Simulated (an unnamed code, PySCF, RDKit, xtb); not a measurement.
# NaCl: from the formula to a structure

Task: start from the formula NaCl, draw up candidate structures, narrow them down in stages, and characterise the one that lies lowest at 298.15 K.

Plan: many cheap relaxations first (GFN2-xTB), then density-functional screening, relaxation at B3LYP-D4/def2-TZVP, vibrations and a final energy. The numbers are computed, not measured.

## 1. Drawing up candidates

A program enumerates the bonding patterns with one Lewis structure each (two rings at most, one unusual centre or charged pair), with their diastereomers. O–O, O–halogen and N–halogen bonds and N–N–N chains are not drawn. That gives 1 candidate.

```tsv
label	SMILES	spin
c095	[Na][Cl]	singlet
```

Candidates are built by distance geometry, with a force field where one applies, in up to four conformers (letters a to d). 2 starts with atoms placed at random are added, to find patterns that the rules miss.

## 2. First filter: tight binding

All 3 starts are relaxed the same way. One of them, c914 (atoms placed at random), in full:

The input, start.xyz:

```xyz
2
c914
Cl    -0.142370     1.142670     0.097190
Na     1.072050    -0.808010     0.630100
```

On the command line:

```sh
$ xtb start.xyz --gfn 2 --opt
```

Log (excerpt; [...] marks lines left out):

```text
* xtb version 6.7.1
[...]
          :  # basis functions                  14          :
[...]
          :  # electrons                         8          :
[...]
          :  Hamiltonian                  GFN2-xTB          :
[...]
          :  net charge                          0          :
          :  unpaired electrons                  0          :
[...]
   *** convergence criteria satisfied after 13 iterations ***
[...]
   *** GEOMETRY OPTIMIZATION CONVERGED AFTER 5 ITERATIONS ***
[...]
   *** convergence criteria satisfied after 3 iterations ***
[...]
         ::                     SUMMARY                     ::
         :::::::::::::::::::::::::::::::::::::::::::::::::::::
         :: total energy              -4.820469573361 Eh    ::
         :: gradient norm              0.000002063494 Eh/a0 ::
         :: HOMO-LUMO gap              2.063599232173 eV    ::
         ::.................................................::
         :: SCC energy                -4.825761954519 Eh    ::
         :: -> isotropic ES            0.080537200943 Eh    ::
         :: -> anisotropic ES          0.000249882242 Eh    ::
         :: -> anisotropic XC         -0.000919697803 Eh    ::
         :: -> dispersion             -0.000332002798 Eh    ::
         :: repulsion energy           0.005292381157 Eh    ::
         :: add. restraining           0.000000000000 Eh    ::
         :: total charge              -0.000000000000 e     ::
         :::::::::::::::::::::::::::::::::::::::::::::::::::::
[...]
         4        2.0000           -0.3767023             -10.2506 (HOMO)
         5                         -0.3008664              -8.1870 (LUMO)
[...]
     #   Z          covCN         q      C6AA      α(0)
     1  17 Cl       0.688    -0.668   121.551    16.862
     2  11 Na       0.688     0.668   102.486    35.015
[...]
     #   Z sym  total        # sym  WBO       # sym  WBO       # sym  WBO
 ---------------------------------------------------------------------------
     1  17 Cl   0.616 --     2 Na   0.616
     2  11 Na   0.616 --     1 Cl   0.616
 ---------------------------------------------------------------------------
[...]
molecular dipole:
                 x           y           z       tot (Debye)
 q only:        1.459      -2.344       0.640
   full:        1.430      -2.297       0.627       7.059
molecular quadrupole (traceless):
[...]
          | TOTAL ENERGY               -4.820469573361 Eh   |
          | GRADIENT NORM               0.000002063494 Eh/α |
          | HOMO-LUMO GAP               2.063599232173 eV   |
           -------------------------------------------------
[...]
```

## 3. What the search left

3 of the 3 relaxations converged; 2 ended on a minimum already found. 1 distinct structure remains:

```tsv
label	start	SMILES after	spin	energy (kcal/mol)
c914	random and drawn	[Na][Cl]	singlet	0.0
```

## 4. Screening with a density functional

A choice of the minima (the low ones first, few conformers of a pattern, up to a cap) and the lowest that fell apart get a single point at r2SCAN-D4/def2-SVP on the tight-binding geometry, and one at HF/STO-3G for comparison. The lowest singlets are also tried as triplets at the same geometry (label ending in t). The first, c914:

The input, input.yaml:

```yaml
crystal:
  periodic: [false, false, false]
  atoms:
    - symbol: Cl
      position_ang: [-0.113182, 1.095786, 0.109998]
    - symbol: Na
      position_ang: [1.042862, -0.761126, 0.617292]
basis:
  gaussian: {orbitals: def2-SVP}
hamiltonian: {xc: r2scan, dispersion: d4}
scf: {lower_state_search: off}
```

On the command line:

```sh
$ dft run input.yaml --threads 1 --pin off --max-ram 2610MiB --events-out events.jsonl --progress --plain --runs-dir runs
```

Log:

```text
Warning: RAYON_NUM_THREADS=1 ignored (pool sized by the plan → 1); use --threads N
Functional definition: r2SCAN
  name "r2SCAN"
  parameter k0 = 0.174
  parameter k1 = 0.065
  parameter a1 = 4.9479
  exchange = r2scan_x(k0 = k0, k1 = k1, a1 = a1)
  correlation = r2scan_c
these checks for a lower state are left out or cut short: stability, starts, cluster_reference, orbital_swaps, neighbouring_geometries, increment
370 factors; their error is unknown
mean field evaluation 1: about -16932.3366 eV, gradient 2.0e1 eV
mean field evaluation 2: about -16930.8388 eV, gradient 3.0e1 eV
mean field evaluation 4: about -16933.6043 eV, gradient 7.4e-1 eV
mean field evaluation 8: about -16933.5552 eV, gradient 2.7e-3 eV
mean field -16933.55519667 eV, -622.2966755015 hartree, gradient 1.4e-6 eV, S^2 0.000000; 0 other end points of the search recorded, 0 dependent functions left out
reference -16933.55521444 eV, -622.2966761549 hartree; 14, 14 occupied and 19, 19 virtual orbitals, 370 factors
Total energy: -16933.55826485 eV, -622.2967882552 hartree
Checks for a lower state left out: stability, starts, cluster_reference, orbital_swaps, neighbouring_geometries, increment
```

Wall time 0.58 s (1 thread of Intel Xeon Platinum 8488C (Sapphire Rapids), shared host).

Relative energies in kcal/mol, each column from its lowest structure that stays in one piece:

```tsv
label	SMILES	spin	GFN2-xTB	HF/STO-3G	r2SCAN-D4/def2-SVP
c914	[Na][Cl]	singlet	0.0	0.0	0.0
c914t	[Na][Cl]	triplet	–	–	111.1
```

## 5. Refinement at B3LYP-D4/def2-TZVP

2 candidates are relaxed at B3LYP-D4/def2-TZVP (chosen among the lowest in one piece, with other spins of them). The first, c914:

The input, input.yaml:

```yaml
crystal:
  periodic: [false, false, false]
  atoms:
    - {symbol: Cl, position_ang: [-0.113182, 1.095786, 0.109998]}
    - {symbol: Na, position_ang: [1.042862, -0.761126, 0.617292]}
basis:
  gaussian:
    orbitals: def2-TZVP
relax:
  f_tol: 0.003
scf:
  lower_state_search: "off"
hamiltonian:
  xc: {name: B3LYP}
  dispersion: d4
```

On the command line:

```sh
$ dft run input.yaml --threads 1 --pin off --max-ram 2610MiB --events-out events.jsonl --progress --plain --runs-dir runs
```

Log (excerpt; [...] marks lines left out):

```text
Warning: RAYON_NUM_THREADS=1 ignored (pool sized by the plan → 1); use --threads N
[...]
Functional definition: B3LYP
  name "B3LYP"
[...]
540 factors; their error is unknown
[...]
mean field -16941.89091771 eV, -622.6030075996 hartree, gradient 6.9e-7 eV, S^2 0.000000; 0 other end points of the search recorded, 0 dependent functions left out
[...]
reference -16941.89115108 eV, -622.6030161760 hartree; 14, 14 occupied and 55, 55 virtual orbitals, 540 factors
relax step   1: F+E_penalty+E_count = -16941.92008467 eV  Δ(F+E_penalty+E_count) = +0.000e0 eV  max|allowed force component| = 8.274e-1 eV/Å  Δτ_max = 0.0000 Å  (13 SCF iters, accepted)
[...]
relax step   3: F+E_penalty+E_count = -16941.97468014 eV  Δ(F+E_penalty+E_count) = -1.060e-2 eV  max|allowed force component| = 9.681e-3 eV/Å  Δτ_max = 0.0280 Å  (18 SCF iters, accepted)
[...]
relax step   4: F+E_penalty+E_count = -16941.97469043 eV  Δ(F+E_penalty+E_count) = -1.029e-5 eV  max|allowed force component| = 2.266e-4 eV/Å  Δτ_max = 0.0009 Å  (13 SCF iters, accepted)
Total energy: -16941.97492511 eV, -622.6060948148 hartree
Atom 0 at    -0.143560     1.144581     0.096668 Å, force    -0.000141     0.000227    -0.000062 eV/Å
Atom 1 at     1.073240    -0.809921     0.630622 Å, force     0.000141    -0.000227     0.000062 eV/Å
Dipole moment:     0.920857    -1.479139     0.404089 e Å
Checks for a lower state left out: stability, starts, cluster_reference, orbital_swaps, neighbouring_geometries, increment
```

Wall time 2.7 s (1 thread of Intel Xeon Platinum 8488C (Sapphire Rapids), shared host).

Energy change by step (eV): 0.0000, -0.0440, -0.0546, -0.0546.

After the run. Bond lengths: Cl1–Na2 2.363 Å.

## 6. Ranking at B3LYP-D4/def2-TZVP

```tsv
label	spin	r2SCAN-D4/def2-SVP (kcal/mol)	B3LYP-D4/def2-TZVP, relaxed (kcal/mol)	time	note
c914	singlet	0.0	0.0	2.7 s	
c914t	triplet	111.1	91.5	23 s	fell apart ([Cl].[Na])
```

c914: Bond lengths: Cl1–Na2 2.363 Å.

c914t: Bond lengths: Cl1–Na2 3.730 Å.

## 7. Vibrations and thermal terms

The lowest few in one piece go on as finalists (c914t drops out). Harmonic vibrations at B3LYP-D4/def2-TZVP test each finalist and give the zero-point energy and the thermal terms. The first, c914:

The input, input.yaml:

```yaml
crystal:
  periodic: [false, false, false]
  atoms:
    - {symbol: Cl, position_ang: [0.000000, 0.000000, -1.181713]}
    - {symbol: Na, position_ang: [0.000000, 0.000000, 1.181713]}
basis:
  gaussian:
    orbitals: def2-TZVP
hamiltonian:
  xc: {name: B3LYP}
  dispersion: d4
scf:
  lower_state_search: "off"
phonons: {}
```

On the command line:

```sh
$ dft run input.yaml --threads 1 --pin off --max-ram 2610MiB --events-out events.jsonl --progress --plain --runs-dir runs
```

Log (excerpt; [...] marks lines left out):

```text
Warning: RAYON_NUM_THREADS=1 ignored (pool sized by the plan → 1); use --threads N
Functional definition: B3LYP
  name "B3LYP"
[...]
540 factors; their error is unknown
[...]
mean field -16941.94561535 eV, -622.6050177008 hartree, gradient 2.0e-6 eV, S^2 0.000000; 0 other end points of the search recorded, 0 dependent functions left out
[...]
reference -16941.94585003 eV, -622.6050263252 hartree; 14, 14 occupied and 55, 55 virtual orbitals, 540 factors
[...]
540 factors; their error is unknown
mean field -16941.94561535 eV, -622.6050177008 hartree, gradient 1.8e-6 eV, S^2 0.000000; 0 other end points of the search recorded, 0 dependent functions left out
[...]
reference -16941.94585003 eV, -622.6050263252 hartree; 14, 14 occupied and 55, 55 virtual orbitals, 540 factors
[...]
540 factors; their error is unknown
[...]
mean field -16941.94559672 eV, -622.6050170163 hartree, gradient 2.6e-6 eV, S^2 0.000000; 0 other end points of the search recorded, 0 dependent functions left out
[...]
reference -16941.94583142 eV, -622.6050256415 hartree; 14, 14 occupied and 55, 55 virtual orbitals, 540 factors
[...]
540 factors; their error is unknown
[...]
mean field -16941.94559215 eV, -622.6050168483 hartree, gradient 1.5e-6 eV, S^2 0.000000; 0 other end points of the search recorded, 0 dependent functions left out
[...]
reference -16941.94582681 eV, -622.6050254720 hartree; 14, 14 occupied and 55, 55 virtual orbitals, 540 factors
Total energy: -16941.97492511 eV, -622.6060948147 hartree
Atom 0 at     0.000000     0.000000    -1.181713 Å, force    -0.000000    -0.000000    -0.000286 eV/Å
Atom 1 at     0.000000     0.000000     1.181713 Å, force     0.000000     0.000000     0.000286 eV/Å
Dipole moment:    -0.000000    -0.000000     1.788607 e Å
Vibrations: 361.29 cm⁻¹, zero-point energy 0.022397 eV
Checks for a lower state left out: stability, starts, cluster_reference, orbital_swaps, neighbouring_geometries, increment
```

It took 8.7 s on 1 thread of Intel Xeon Platinum 8488C (Sapphire Rapids), shared host.

## 8. Thermal terms of the finalists

At 298.15 K and 1 atm, ideal gas, rigid rotor and harmonic oscillator:

```tsv
label	SMILES	spin	point group	lowest mode (cm⁻¹)	zero-point (kcal/mol)	G − E (kcal/mol)
c914	[Na][Cl]	singlet	C∞v	361	0.5	-13.5
```

## 9. Last filter: a higher level

Each finalist gets a single point at CCSD(T)/def2-QZVPP.

c914, CCSD(T)/def2-QZVPP:

The input, input.yaml:

```yaml
crystal:
  periodic: [false, false, false]
  atoms:
    - symbol: Cl
      position_ang: [0.000000, 0.000000, -1.181713]
    - symbol: Na
      position_ang: [0.000000, 0.000000, 1.181713]
basis:
  gaussian: {orbitals: def2-QZVPP.json}
correlation: {method: ccsd_t, frozen_orbitals: {Cl: 5, Na: 1}}
```

The basis set def2-QZVPP is read from a file made from the Basis Set Exchange's data (not shown).

On the command line:

```sh
$ dft run input.yaml --threads 1 --pin off --max-ram 2610MiB --events-out events.jsonl --progress --plain --runs-dir runs
```

Log (excerpt; [...] marks lines left out):

```text
Warning: RAYON_NUM_THREADS=1 ignored (pool sized by the plan → 1); use --threads N
Functional definition: HF
  name "HF"
[...]
767 factors; integrals over basis functions are off by at most 6.5e-4 eV
[...]
mean field -16910.78088940 eV, -621.4597351464 hartree, gradient 3.4e-6 eV, S^2 0.000000; 0 other end points of the search recorded, 0 dependent functions left out
6 core orbitals not correlated: weight in the atoms' cores, before any rotation towards them, 1.000 or more for the frozen orbitals, at most 0.000 for the correlated occupied ones
reference -16910.78088940 eV, -621.4597351464 hartree; 8, 8 occupied and 114, 114 virtual orbitals, 767 factors
second order -11.16380340 eV of doubles, -0.00000000 eV of singles
cycle   1  -11.60623921 eV  change   -4.4e-1 eV  update   4.3e-2
[...]
cycle   9  -11.76892408 eV  change    8.0e-6 eV  update   1.3e-5
perturbative correction -0.36267869 eV, -0.0133281961 hartree
Total energy: -16922.91249217 eV, -621.9055633250 hartree
```

Wall time 7.5 s (1 thread of Intel Xeon Platinum 8488C (Sapphire Rapids), shared host); peak memory 0.48 GiB.

## 10. Free energies and the winner

Energies in kcal/mol from c914; G adds the thermal terms to the CCSD(T)/def2-QZVPP energy. The columns left of the relaxed level are at the tight-binding geometries.

```tsv
label	SMILES	spin	GFN2-xTB	HF/STO-3G	r2SCAN-D4/def2-SVP	B3LYP-D4/def2-TZVP	HF/def2-QZVPP	MP2/def2-QZVPP	CCSD(T)/def2-QZVPP	G	share at equilibrium	T1
c914	[Na][Cl]	singlet	0.0	0.0	0.0	0.0	0.0	0.0	0.0	0.0	100.0 %	0.006
```

Lowest found: c914, `[Na][Cl]`, a singlet of point group C∞v. Bond lengths: Cl1–Na2 2.363 Å.

```xyz
2

Cl    0.0000    0.0000   -1.1817
Na    0.0000    0.0000    1.1817
```

## 11. Density, orbitals and dipole (PBE0/def2-TZVPD)

The input, input.yaml:

```yaml
crystal:
  periodic: [false, false, false]
  atoms:
    - {symbol: Cl, position_ang: [0.000000, 0.000000, -1.181713]}
    - {symbol: Na, position_ang: [0.000000, 0.000000, 1.181713]}
basis:
  gaussian:
    orbitals: def2-TZVPD
output:
  forces: true
  orbitals: {seedname: orbitals}
hamiltonian:
  xc: pbe0
```

On the command line:

```sh
$ dft run input.yaml --threads 1 --pin off --max-ram 2610MiB --events-out events.jsonl --progress --plain --runs-dir runs
```

Log (excerpt; [...] marks lines left out):

```text
Warning: RAYON_NUM_THREADS=1 ignored (pool sized by the plan → 1); use --threads N
Functional definition: PBE0
  name "PBE0"
[...]
638 factors; their error is unknown
[...]
mean field -16934.26086809 eV, -622.3226084479 hartree, gradient 5.0e-5 eV, S^2 0.000000; 0 other end points of the search recorded, 0 dependent functions left out
[...]
reference -16934.26090025 eV, -622.3226096297 hartree; 14, 14 occupied and 67, 67 virtual orbitals, 638 factors
Total energy: -16934.26090025 eV, -622.3226096297 hartree
Atom 0 at     0.000000     0.000000    -1.181713 Å, force     0.000000    -0.000000     0.009093 eV/Å
Atom 1 at     0.000000     0.000000     1.181713 Å, force     0.000000     0.000000    -0.009093 eV/Å
Dipole moment:     0.000000    -0.000000     1.837484 e Å
```

Wall time 1.1 s (1 thread of Intel Xeon Platinum 8488C (Sapphire Rapids), shared host).

## 12. Frequencies after a tight-binding relaxation (GFN2-xTB)

The input, start.xyz:

```xyz
2
c914
Cl     0.000000     0.000000    -1.181713
Na     0.000000     0.000000     1.181713
```

On the command line:

```sh
$ xtb start.xyz --gfn 2 --ohess tight
```

Log (excerpt; [...] marks lines left out):

```text
* xtb version 6.7.1
[...]
          :  # basis functions                  14          :
[...]
          :  # electrons                         8          :
[...]
          :  Hamiltonian                  GFN2-xTB          :
[...]
          :  net charge                          0          :
          :  unpaired electrons                  0          :
[...]
   *** convergence criteria satisfied after 13 iterations ***
[...]
   *** GEOMETRY OPTIMIZATION CONVERGED AFTER 5 ITERATIONS ***
[...]
   *** convergence criteria satisfied after 3 iterations ***
[...]
         ::                     SUMMARY                     ::
         :::::::::::::::::::::::::::::::::::::::::::::::::::::
         :: total energy              -4.820469573381 Eh    ::
         :: gradient norm              0.000001383152 Eh/a0 ::
         :: HOMO-LUMO gap              2.063605393444 eV    ::
         ::.................................................::
         :: SCC energy                -4.825762113155 Eh    ::
         :: -> isotropic ES            0.080537229888 Eh    ::
         :: -> anisotropic ES          0.000249904845 Eh    ::
         :: -> anisotropic XC         -0.000919658699 Eh    ::
         :: -> dispersion             -0.000332002807 Eh    ::
         :: repulsion energy           0.005292539774 Eh    ::
         :: add. restraining           0.000000000000 Eh    ::
         :: total charge              -0.000000000000 e     ::
         :::::::::::::::::::::::::::::::::::::::::::::::::::::
[...]
         4        2.0000           -0.3767025             -10.2506 (HOMO)
         5                         -0.3008664              -8.1870 (LUMO)
[...]
     #   Z          covCN         q      C6AA      α(0)
     1  17 Cl       0.688    -0.668   121.551    16.862
     2  11 Na       0.688     0.668   102.486    35.015
[...]
molecular dipole:
                 x           y           z       tot (Debye)
 q only:        0.000       0.000       2.834
   full:        0.000       0.000       2.777       7.059
molecular quadrupole (traceless):
[...]
          | TOTAL ENERGY               -4.820469573381 Eh   |
          | TOTAL ENTHALPY             -4.816046419298 Eh   |
          | TOTAL FREE ENERGY          -4.842114842895 Eh   |
          | GRADIENT NORM               0.000001379918 Eh/α |
[...]
```

## 13. Electronic excitations (TD-CAM-B3LYP/def2-SVPD)

An in-house driver calls PySCF's response routines at TD-CAM-B3LYP/def2-SVPD; it has no typed input.

Log:

```text
coarse grid: 3248 points
cycle   1  E = -622.2766020356  dE = -1.576e-01  |g| = 3.302e-01  |ddm| = 9.431e-01
cycle   2  E = -622.2886791810  dE = -1.208e-02  |g| = 3.220e-01  |ddm| = 8.452e-01
cycle   3  E = -622.3164761747  dE = -2.780e-02  |g| = 1.046e-02  |ddm| = 3.659e-01
cycle   4  E = -622.3165067444  dE = -3.057e-05  |g| = 1.883e-03  |ddm| = 1.989e-02
cycle   5  E = -622.3165080559  dE = -1.311e-06  |g| = 1.814e-04  |ddm| = 4.149e-03
final grid: 23064 points
cycle   6  E = -622.3743321677  dE = -1.360e-06  |g| = 1.419e-03  |ddm| = 7.242e-03
cycle   7  E = -622.3743323613  dE = -1.936e-07  |g| = 1.145e-03  |ddm| = 2.884e-03
cycle   8  E = -622.3743326933  dE = -3.320e-07  |g| = 4.130e-05  |ddm| = 1.363e-03
cycle   9  E = -622.3743326939  dE = -6.798e-10  |g| = 1.522e-05  |ddm| = 5.783e-05
converged SCF energy = -622.3743326939

Static polarisability (au): isotropic 30.208, principal 27.919 27.919 34.785

Singlet excitations
state   eV       nm        f      main configurations
  1   4.0657    305.0   0.01608   H-1->L 0.95
  2   4.0657    305.0   0.01608   H->L 0.95
  3   4.7204    262.7   0.10199   H-2->L 0.95
  4   5.9601    208.0   0.00000   H->L+1 0.47, H-1->L+2 0.47
  5   5.9601    208.0   0.00000   H-1->L+1 0.47, H->L+2 0.47
  6   5.9867    207.1   0.00000   H-1->L+2 0.47, H->L+1 0.47
  7   6.1840    200.5   0.05802   H->L+2 0.47, H-1->L+1 0.47
  8   6.3834    194.2   0.03097   H->L+3 0.66, H-2->L+2 0.19, H->L+4 0.09

Triplet excitations (Tamm-Dancoff, eV): 3.9866 3.9866 4.3993
```

The roots found:

```tsv
excited state	energy (eV)	strength
1	4.066	0.0161
2	4.066	0.0161
3	4.720	0.1020
4	5.960	0.0000
5	5.960	0.0000
6	5.987	0.0000
7	6.184	0.0580
8	6.383	0.0310
```

## 14. NMR shieldings (GIAO PBE0/pcSseg-1)

An in-house driver calls PySCF's response routines at GIAO PBE0/pcSseg-1; it has no typed input.

Log:

```text
coarse grid: 3248 points
cycle   1  E = -622.2253788459  dE = -9.445e-02  |g| = 3.613e-01  |ddm| = 8.367e-01
cycle   2  E = -622.2100070137  dE =  1.537e-02  |g| = 4.708e-01  |ddm| = 1.132e+00
cycle   3  E = -622.2713031039  dE = -6.130e-02  |g| = 1.402e-02  |ddm| = 5.892e-01
cycle   4  E = -622.2713371492  dE = -3.405e-05  |g| = 3.398e-03  |ddm| = 1.681e-02
cycle   5  E = -622.2713400153  dE = -2.866e-06  |g| = 1.147e-03  |ddm| = 3.899e-03
final grid: 23064 points
cycle   6  E = -622.2827935911  dE = -9.864e-06  |g| = 3.430e-03  |ddm| = 6.045e-03
cycle   7  E = -622.2827940450  dE = -4.539e-07  |g| = 2.260e-03  |ddm| = 3.048e-03
cycle   8  E = -622.2827947164  dE = -6.714e-07  |g| = 2.630e-04  |ddm| = 1.824e-03
cycle   9  E = -622.2827947345  dE = -1.811e-08  |g| = 7.843e-05  |ddm| = 3.933e-04
cycle  10  E = -622.2827947355  dE = -1.033e-09  |g| = 1.631e-06  |ddm| = 6.791e-05
cycle  11  E = -622.2827947355  dE = -5.684e-13  |g| = 7.721e-07  |ddm| = 1.924e-06
converged SCF energy = -622.2827947355

GIAO shielding tensors (ppm)
atom      isotropic    diamagn.    paramagn.     s11        s22        s33       span
  0 Cl    1131.018    1148.507     -17.489   1121.001   1121.003   1151.051     30.049
  1 Na     567.325     628.176     -60.852    535.281    535.281    631.412     96.131
```

Isotropic shieldings, averaged over atoms that the bond graph makes equivalent (absolute, not shifts):

```tsv
atoms	shielding (ppm)
Cl1	1131.0
Na2	567.3
```

(Part 1 of 2 ends here.)
